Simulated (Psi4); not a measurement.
# A workflow on SiF2 (SMILES F[Si]F), part 2 of 2

Psi4 1.11.

## Step 3: Vibrational wavenumbers at PBE0/6-31G(d,p) (density fitting, Cartesian functions) (run 2)

The input, input.inp:

```
memory 1600 mb

molecule molecule1 {
  Si     0.004459    -0.007155    -0.692916
  F      1.238839    -0.019055     0.342583
  F     -1.243410     0.025961     0.325799
}

set {
  reference                  rks
  t                          298.15
  rotational_symmetry_number 2
}

e, wfn = frequency('pbe0/6-31G**', return_wfn=True)
print_variables()
```

The run is started by

```sh
psi4 -i input.inp -o input.out -n 1
```

input.out, shortened:

```text
[...]
  Running in cs symmetry.
[...]
  Nuclear repulsion =  100.029037497055555
[...]
  Multiplicity = 1
[...]
  Nalpha       = 16
  Nbeta        = 16
[...]
    Number of basis functions: 49
[...]
   @DF-RKS iter   1:  -488.85665330392089   -5.11053e-01   1.23384e-02 ADIIS/DIIS
[...]
  Running in c1 symmetry.
[...]
   @DF-RKS iter  10:  -488.92763306684446   -6.25278e-13   1.28033e-09 DIIS
[...]
  @DF-RKS Final Energy:  -488.92763306684446
   => Energetics <=
    Nuclear Repulsion Energy =            100.0290335280187435
    One-Electron Energy =                -879.2640173923341536
    Two-Electron Energy =                 321.7584622767919313
    DFT Exchange-Correlation Energy =     -31.4511114793210247
    Empirical Dispersion Energy =           0.0000000000000000
    VV10 Nonlocal Energy =                  0.0000000000000000
    Total Energy =                       -488.9276330668444643
[...]
  ==> Harmonic Vibrational Analysis <==
[...]
  Freq [cm^-1]                 329.7987            877.5458            913.4763
[...]
  IR activ [km/mol]            17.8734             110.9681            135.2261
[...]
  Total E_0, Enthalpy at 0 [K]                                                         -488.92280148 [Eh]
[...]
```

On the terminal:

```text
Warning: used thermodynamics relations inappropriate for low-frequency modes: ['329.7987']
```

Run time: 23 s. Hardware: 1 thread of Intel Xeon Platinum 8375C at 2.90GHz (Ice Lake), shared host; peak memory 0.31 GiB.

## Step 4: The energy at FNO-CCSD(T)/cc-pVTZ (run 3)

The input, calc.py:

```python
import psi4

psi4.set_memory(1600000000)
psi4.set_num_threads(1)
psi4.core.set_output_file('f2si.out', False)

m = psi4.geometry("""
0 1
Si     0.00842629    -0.01352099    -1.30942147
F      2.34106642    -0.03600873     0.64738804
F     -2.34970436     0.04905918     0.61567088
units au
symmetry c1
""")

psi4.set_options(dict(basis='cc-pVTZ', scf_type='pk', freeze_core=True))

E = psi4.energy('fno-ccsd(t)', molecule=m)
print(f'fno-ccsd(t) energy: {E:.10f} Eh')
```

The run is started by

```sh
python calc.py
```

f2si.out, shortened:

```text
[...]
  Running in c1 symmetry.
[...]
  Nuclear repulsion =  100.029037597550285
[...]
  Multiplicity = 1
[...]
  Nalpha       = 16
  Nbeta        = 16
[...]
    Number of basis functions: 94
[...]
   @RHF iter   1:  -487.93878016513997   -9.14310e-01   4.53951e-03 ADIIS/DIIS
[...]
   @RHF iter  10:  -487.99759835963982   -1.02318e-12   3.70999e-09 DIIS
[...]
  @RHF Final Energy:  -487.99759835963982
   => Energetics <=
    Nuclear Repulsion Energy =            100.0290375975502855
    One-Electron Energy =                -879.2314203988513555
    Two-Electron Energy =                 291.2047844416612179
    Total Energy =                       -487.9975983596398237
[...]
      * MP2 total energy:                   -488.598981041763
[...]
      * MP2 total energy:                   -488.598981041763
[...]
      * MP3 total energy:                   -488.597362476982
[...]
      * CCSD total energy:                  -488.606236102900
[...]
      * CCSD(T) total energy                -488.625365191964
[...]
```

The script printed:

```text
fno-ccsd(t) energy: -488.6253651920 Eh
```

Wall time 23 s (1 thread of Intel Xeon Platinum 8375C at 2.90GHz (Ice Lake), shared host); peak memory 0.74 GiB.

## Step 5: The excited states at TDA-PBE0/6-31G(d,p) (density fitting, Cartesian functions, save jk yes) (run 4)

The input, calc.inp:

```
memory 1.6 GB

molecule {
  0 1
  Si     0.00842629    -0.01352099    -1.30942147
  F      2.34106642    -0.03600873     0.64738804
  F     -2.34970436     0.04905918     0.61567088
  units bohr
}

set globals {
  basis   6-31G**
  save_jk true
}

from psi4.driver.procrouting.response.scf_response import tdscf_excitations
result, w = energy('pbe0', return_wfn=True)
states = tdscf_excitations(w, states=4, tda=True)
print_variables()
```

The run is started by

```sh
psi4 -n 1 calc.inp calc.out
```

calc.out:

```text
Psi4 1.11 release

   => Loading Basis Set <=

    Name: 6-31G**
    Role: ORBITAL
    Keyword: BASIS

         ---------------------------------------------------------
                                   SCF
                              RKS Reference
                        1 Threads,   1525 MiB Core
         ---------------------------------------------------------

  ==> Geometry <==

    Molecular point group: cs
    Full point group: Cs

    Geometry (in Bohr), charge = 0, multiplicity = 1:

       Center              X                  Y                   Z               Mass
    ------------   -----------------  -----------------  -----------------  -----------------
         SI          -0.007549408294    -1.117926406048     0.000000000000    27.976926534650
         F           -2.340212427797     0.838985030478     0.000000000000    18.998403162730
         F            2.351329637986     0.807266218391     0.000000000000    18.998403162730

  Running in cs symmetry.

  Rotational constants: A =      0.99157  B =      0.28791  C =      0.22312 [cm^-1]
  Rotational constants: A =  29726.56548  B =   8631.31069  C =   6689.08835 [MHz]
  Nuclear repulsion =  100.029037597550285

  Charge       = 0
  Multiplicity = 1
  Electrons    = 32
  Nalpha       = 16
  Nbeta        = 16

  ==> Algorithm <==

  SCF Algorithm Type is DF.
  DIIS enabled.
  MOM disabled.
  Fractional occupation disabled.
  Guess Type is SAD.
  Energy threshold   = 1.00e-06
  Density threshold  = 1.00e-06
  Integral threshold = 1.00e-12

  ==> Primary Basis <==

  Basis Set: 6-31G**
    Blend: 6-31G**
    Number of shells: 20
    Number of basis functions: 49
    Number of Cartesian functions: 49
    Spherical Harmonics?: false
    Max angular momentum: 2

  ==> DFT Potential <==

   => LibXC <=

    Version 7.1.2

   => Composite Functional: PBE0 <=

    PBE0 Hyb-GGA Exchange-Correlation Functional

    Deriv               =              1
    GGA                 =           TRUE
    Meta                =          FALSE

    Exchange Hybrid     =           TRUE
    MP2 Hybrid          =          FALSE

   => Exchange Functionals <=

    0.7500   Perdew, Burke & Ernzerhof

   => Exact (HF) Exchange <=

    0.2500               HF

   => Correlation Functionals <=

    1.0000   Perdew, Burke & Ernzerhof

   => LibXC Density Thresholds  <==

    XC_HYB_GGA_XC_PBEH:  1.00E-15

   => Molecular Quadrature <=

    Radial Scheme          =       TREUTLER
    Pruning Scheme         =           NONE
    Nuclear Scheme         =       TREUTLER

    Blocking Scheme        =         OCTREE
    BS radius alpha        =              1
    Pruning alpha          =              1
    Radial Points          =             75
    Spherical Points       =            302
    Total Points           =          65396
    Total Blocks           =            567
    Max Points             =            256
    Max Functions          =             48
    Weights Tolerance      =       1.00E-15

   => Loading Basis Set <=

    Name: (6-31G** AUX)
    Role: JKFIT
    Keyword: DF_BASIS_SCF

  ==> Integral Setup <==

  DFHelper Memory: AOs need 0.006 GiB; user supplied 1.036 GiB.
  SCF_SUBTYPE=INCORE selected. In-core MEM_DF algorithm will be used.
  Using in-core AOs.

  ==> MemDFJK: Density-Fitted J/K Matrices <==

    J tasked:                   Yes
    K tasked:                   Yes
    wK tasked:                   No
    Memory [MiB]:              1061
    Algorithm:                 Core
    Schwarz Cutoff:           1E-12
    Mask sparsity (%):       0.2499
    Fitting Condition:        1E-10

   => Auxiliary Basis Set <=

  Basis Set: (6-31G** AUX)
    Blend: CC-PVDZ-JKFIT
    Number of shells: 84
    Number of basis functions: 292
    Number of Cartesian functions: 292
    Spherical Harmonics?: false
    Max angular momentum: 3

  Cached 100.0% of DFT collocation blocks in 0.081 [GiB].

  Minimum eigenvalue in the overlap matrix is 7.0365702156E-03.
  Reciprocal condition number of the overlap matrix is 1.4186305010E-03.
    Using symmetric orthogonalization.

  ==> Pre-Iterations <==

  SCF Guess: Superposition of Atomic Densities via on-the-fly atomic UHF (no occupation information).

   -------------------------
    Irrep   Nso     Nmo
   -------------------------
     A'        36      36
     A"        13      13
   -------------------------
    Total      49      49
   -------------------------

  ==> Iterations <==

                           Total Energy        Delta E     RMS |[F,P]|

   @DF-RKS iter SAD:  -488.34560027686780   -4.88346e+02   0.00000e+00
   @DF-RKS iter   1:  -488.85665330421074   -5.11053e-01   1.23384e-02 ADIIS/DIIS
   @DF-RKS iter   2:  -488.75814192070953    9.85114e-02   1.90392e-02 ADIIS/DIIS
   @DF-RKS iter   3:  -488.92736163879374   -1.69220e-01   6.44437e-04 ADIIS/DIIS
   @DF-RKS iter   4:  -488.92762568864543   -2.64050e-04   1.12967e-04 ADIIS/DIIS
   @DF-RKS iter   5:  -488.92763293709095   -7.24845e-06   1.45356e-05 DIIS
   @DF-RKS iter   6:  -488.92763306549756   -1.28407e-07   1.18666e-06 DIIS
   @DF-RKS iter   7:  -488.92763306669787   -1.20031e-09   3.75369e-07 DIIS
  Energy and wave function converged.

  ==> Post-Iterations <==

   Electrons on quadrature grid:
      Ntotal   =   31.9999983263 ; deviation = -1.674e-06

    Orbital Energies [Eh]
    ---------------------

    Doubly Occupied:

       1Ap   -66.341044     2Ap   -24.786849     3Ap   -24.786837
       4Ap    -5.404503     1App   -3.740393     5Ap    -3.738168
       6Ap    -3.734394     7Ap    -1.230634     8Ap    -1.209469
       9Ap    -0.573559    10Ap    -0.503907    11Ap    -0.472559
       2App   -0.471013     3App   -0.439649    12Ap    -0.424897
      13Ap    -0.298549

    Virtual:

       4App   -0.070190    14Ap     0.027100    15Ap     0.064867
      16Ap     0.202239     5App    0.242415    17Ap     0.324558
      18Ap     0.330448     6App    0.588915     7App    0.591182
      19Ap     0.612656    20Ap     0.726585    21Ap     0.913953
      22Ap     1.205521    23Ap     1.212053     8App    1.257896
       9App    1.307654    24Ap     1.310727    25Ap     1.345374
      26Ap     1.539380    27Ap     1.617355    10App    1.825294
      11App    1.829750    28Ap     1.837807    29Ap     1.839024
      30Ap     1.878434    12App    1.980960    13App    2.036307
      31Ap     2.160453    32Ap     2.778832    33Ap     2.881843
      34Ap     2.933608    35Ap     3.926332    36Ap     4.083271

    Final Occupation by Irrep:
             Ap   App
    DOCC [    13,    3 ]
    NA   [    13,    3 ]
    NB   [    13,    3 ]

  @DF-RKS Final Energy:  -488.92763306669787

   => Energetics <=

    Nuclear Repulsion Energy =            100.0290375975502855
    One-Electron Energy =                -879.2640437298373399
    Two-Electron Energy =                 321.7584888226078874
    DFT Exchange-Correlation Energy =     -31.4511157570187443
    Empirical Dispersion Energy =           0.0000000000000000
    VV10 Nonlocal Energy =                  0.0000000000000000
    Total Energy =                       -488.9276330666978652

Computation Completed

Properties will be evaluated at   0.000000,   0.000000,   0.000000 [a0]

Properties computed using the SCF density matrix

 Multipole Moments:

 ------------------------------------------------------------------------------------
     Multipole            Electronic (a.u.)      Nuclear  (a.u.)        Total (a.u.)
 ------------------------------------------------------------------------------------

 L = 1.  Multiply by 2.5417464519 to convert [e a0] to [Debye]
 Dipole X            :          0.0031460           -0.0056368           -0.0024909
 Dipole Y            :          0.4654428           -0.8347084           -0.3692657
 Dipole Z            :          0.0000000            0.0000000            0.0000000
 Magnitude           :                                                    0.3692741

 ------------------------------------------------------------------------------------

	total time  =          1 seconds =       0.02 minutes

******************************************************************************************
**********                               WARNING                                **********
**********       The names of excited state variables changed between 1.5       **********
**********     and 1.6. For a quick solution, remove the symmetry specifier     **********
**********   from the variable name. For full details, see 'Notes on Psivars'   **********
**********                        in the documentation.                         **********
******************************************************************************************

         ---------------------------------------------------------
                         TDSCF excitation energies
         ---------------------------------------------------------

  ==> Options <==

     Residual threshold  : 1.0000e-04
     Initial guess       : denominators
     Reference           : RHF
     Solver type         : TDA (Davidson)

  ==> Requested Excitations <==

      2 singlet states with Ap symmetry
      2 singlet states with App symmetry

  ==> Seeking the lowest 2 singlet states with Ap symmetry

                         Generalized Davidson Solver

  ==> Options <==

    Max number of iterations        = 60
    Eigenvector tolerance           = 1.0000e-04
    Max number of expansion vectors = 400

  => Iterations <=
                           Max[D[value]]     Max[|R|]   # vectors
  DavidsonSolver iter   1:   3.27190e-01  7.52168e-02      8
  DavidsonSolver iter   2:   4.80979e-03  1.10981e-02     10
  DavidsonSolver iter   3:   1.04050e-04  1.29567e-03     12
  DavidsonSolver iter   4:   2.28786e-06  2.45774e-04     14
  DavidsonSolver iter   5:   4.11332e-08  3.75492e-05     16      Converged

  ==> Seeking the lowest 2 singlet states with App symmetry

                         Generalized Davidson Solver

  ==> Options <==

    Max number of iterations        = 60
    Eigenvector tolerance           = 1.0000e-04
    Max number of expansion vectors = 400

  => Iterations <=
                           Max[D[value]]     Max[|R|]   # vectors
  DavidsonSolver iter   1:   2.86036e-01  8.57140e-02      8
  DavidsonSolver iter   2:   7.38658e-03  7.75791e-03     10
  DavidsonSolver iter   3:   3.67458e-05  8.31174e-04     12
  DavidsonSolver iter   4:   5.59339e-07  1.06532e-04     13
  DavidsonSolver iter   5:   4.57944e-09  5.71198e-05     14      Converged

******************************************************************************************
**********                               WARNING                                **********
**********  Length-gauge rotatory strengths are **NOT** gauge-origin invariant  **********
******************************************************************************************

                                    Excitation Energy         Total Energy        Oscillator Strength             Rotatory Strength
     #   Sym: GS->ES (Trans)        au              eV              au          au (length)    au (velocity)    au (length)    au (velocity)
    ---- -------------------- --------------- --------------- --------------- --------------- --------------- --------------- ---------------
     1     Ap->App (1 App)     0.21193         5.76701        -488.71570       0.2500          0.0209          0.0000         -0.0000
     2     Ap->App (1 App)     0.28505         7.75672        -488.64258       0.0000          0.0000          0.0000         -0.0000
     3      Ap->Ap (1 Ap)      0.29850         8.12267        -488.62913       0.2411          0.1203          0.0000         -0.0000
     4      Ap->Ap (1 Ap)      0.32375         8.80969        -488.60388       0.2622          0.2649          0.0000         -0.0000

Contributing excitations
Only contributions with abs(coeff) > 1.00e-01 will be printed:

Excited State    1 (1 App):   0.21193 au   214.99 nm f = 0.2500
  Sums of squares: Xssq =  1.000000e+00
      9ap  ->   4app    -0.124200 ( 1.543%)
     13ap  ->   4app     0.981549 (96.344%)

Excited State    2 (1 App):   0.28505 au   159.84 nm f = 0.0000
  Sums of squares: Xssq =  1.000000e+00
     12ap  ->   4app    -0.999013 (99.803%)

Excited State    3 (1 Ap):   0.29850 au   152.64 nm f = 0.2411
  Sums of squares: Xssq =  1.000000e+00
     13ap  ->  14ap     0.861651 (74.244%)
      3app  ->   4app     0.491780 (24.185%)

Excited State    4 (1 Ap):   0.32375 au   140.74 nm f = 0.2622
  Sums of squares: Xssq =  1.000000e+00
     13ap  ->  15ap    -0.960909 (92.335%)
      2app  ->   4app    -0.254863 ( 6.496%)

******************************************************************************************
**********                               WARNING                                **********
**********       The names of excited state variables changed between 1.5       **********
**********     and 1.6. For a quick solution, remove the symmetry specifier     **********
**********   from the variable name. For full details, see 'Notes on Psivars'   **********
**********                        in the documentation.                         **********
******************************************************************************************

  Variable Map:
  ----------------------------------------------------------------------------
  "CURRENT ENERGY"              =>    -488.927633066698
  "CURRENT REFERENCE ENERGY"    =>    -488.927633066698
  "DD SOLVATION ENERGY"         =>       0.000000000000
  "DFT FUNCTIONAL TOTAL ENERGY" =>    -488.927633066698
  "DFT TOTAL ENERGY"            =>    -488.927633066698
  "DFT VV10 ENERGY"             =>       0.000000000000
  "DFT XC ENERGY"               =>     -31.451115757019
  "GRID ELECTRONS ALPHA"        =>      15.999999163130
  "GRID ELECTRONS BETA"         =>      15.999999163130
  "GRID ELECTRONS TOTAL"        =>      31.999998326259
  "NUCLEAR REPULSION ENERGY"    =>     100.029037597550
  "ONE-ELECTRON ENERGY"         =>    -879.264043729837
  "PCM POLARIZATION ENERGY"     =>       0.000000000000
  "PE ENERGY"                   =>       0.000000000000
  "SCF ITERATION ENERGY"        =>    -488.927633066698
  "SCF ITERATIONS"              =>       7.000000000000
  "SCF TOTAL ENERGY"            =>    -488.927633066698
  "TWO-ELECTRON ENERGY"         =>     321.758488822608
  "XC GRID RADIAL POINTS"       =>      75.000000000000
  "XC GRID SPHERICAL POINTS"    =>     302.000000000000
  "XC GRID TOTAL POINTS"        =>   65396.000000000000

  Array Variable Map:
  ----------------------------------------------------------------------------
  "CURRENT DIPOLE"              =>      -0.002490855555 ... 0.000000000000 1 by 3
  "SCF DIPOLE"                  =>      -0.002490855555 ... 0.000000000000 1 by 3
  "SCF TOTAL ENERGIES"          =>    -488.345600276868 ... -488.927633066698 1 by 8

    Psi4 run time: 0:00:04.24
```

Wall time 5.4 s (1 thread of Intel Xeon Platinum 8375C at 2.90GHz (Ice Lake), shared host); peak memory 0.29 GiB.

The roots found:

| excited state | energy (eV) | strength | label |
| --- | --- | --- | --- |
| 1 | 5.767 | 0.2500 | App 1 |
| 2 | 7.757 | 0.0000 | App 1 |
| 3 | 8.123 | 0.2411 | Ap 1 |
| 4 | 8.810 | 0.2622 | Ap 1 |

## Step 6: What came out

This closing draws on all 2 parts.

```
                                                                      quantity             value
                                  run 1, PBE0/6-31G**: total energy at the end     -488.92763 Eh
                                            run 1, PBE0/6-31G**: dipole moment            0.94 D
                                              run 1, PBE0/6-31G**: HOMO energy          -8.12 eV
                                              run 1, PBE0/6-31G**: LUMO energy          -1.91 eV
                                            run 1, PBE0/6-31G**: HOMO–LUMO gap           6.21 eV
                               run 2, PBE0/6-31G**: lowest harmonic wavenumber          330 cm⁻¹
                              run 2, PBE0/6-31G**: highest harmonic wavenumber          913 cm⁻¹
                                        run 2, PBE0/6-31G**: zero-point energy       12.7 kJ/mol
run 2, PBE0/6-31G**: ideal-gas entropy at 298.15 K (symmetry number 2 as used)  61.4 cal/(mol K)
                                      run 3, FNO-CCSD(T)/cc-pVTZ: total energy     -488.62537 Eh
               run 3, FNO-CCSD(T)/cc-pVTZ: HOMO energy (Hartree–Fock orbitals)         -11.05 eV
               run 3, FNO-CCSD(T)/cc-pVTZ: LUMO energy (Hartree–Fock orbitals)           1.03 eV
             run 3, FNO-CCSD(T)/cc-pVTZ: HOMO–LUMO gap (Hartree–Fock orbitals)          12.08 eV
       run 3, FNO-CCSD(T)/cc-pVTZ: correlation energy (7 core orbitals frozen)        -627.8 mEh
                                    run 3, FNO-CCSD(T)/cc-pVTZ: (T) correction        -19.13 mEh
                                     run 3, FNO-CCSD(T)/cc-pVTZ: T1 diagnostic             0.015
                    run 4, TDA-PBE0/6-31G**: ground-state or mean-field energy     -488.92763 Eh
               run 4, TDA-PBE0/6-31G**: dipole moment (PBE0 Kohn–Sham density)            0.94 D
                run 4, TDA-PBE0/6-31G**: HOMO energy (PBE0 Kohn–Sham orbitals)          -8.12 eV
                run 4, TDA-PBE0/6-31G**: LUMO energy (PBE0 Kohn–Sham orbitals)          -1.91 eV
              run 4, TDA-PBE0/6-31G**: HOMO–LUMO gap (PBE0 Kohn–Sham orbitals)           6.21 eV
                             run 4, TDA-PBE0/6-31G**: lowest excitation energy           5.77 eV
```

In words: The optimisation (run 1, PBE0/6-31G**) took 4 steps and changed the energy by -0.074 eV. All 3 modes (run 2, PBE0/6-31G**) are real, so the shape is a minimum at this level. The triples (run 3, FNO-CCSD(T)/cc-pVTZ) make up 3.0 % of the correlation energy. The brightest of the 4 transitions from the ground state lies at 8.81 eV (141 nm, f = 0.262); the lowest, at 5.77 eV, has f = 0.250. Roots above 8.1 eV lie over the negative of the HOMO energy, where those of Rydberg kind are poorly described; valence roots are less touched.
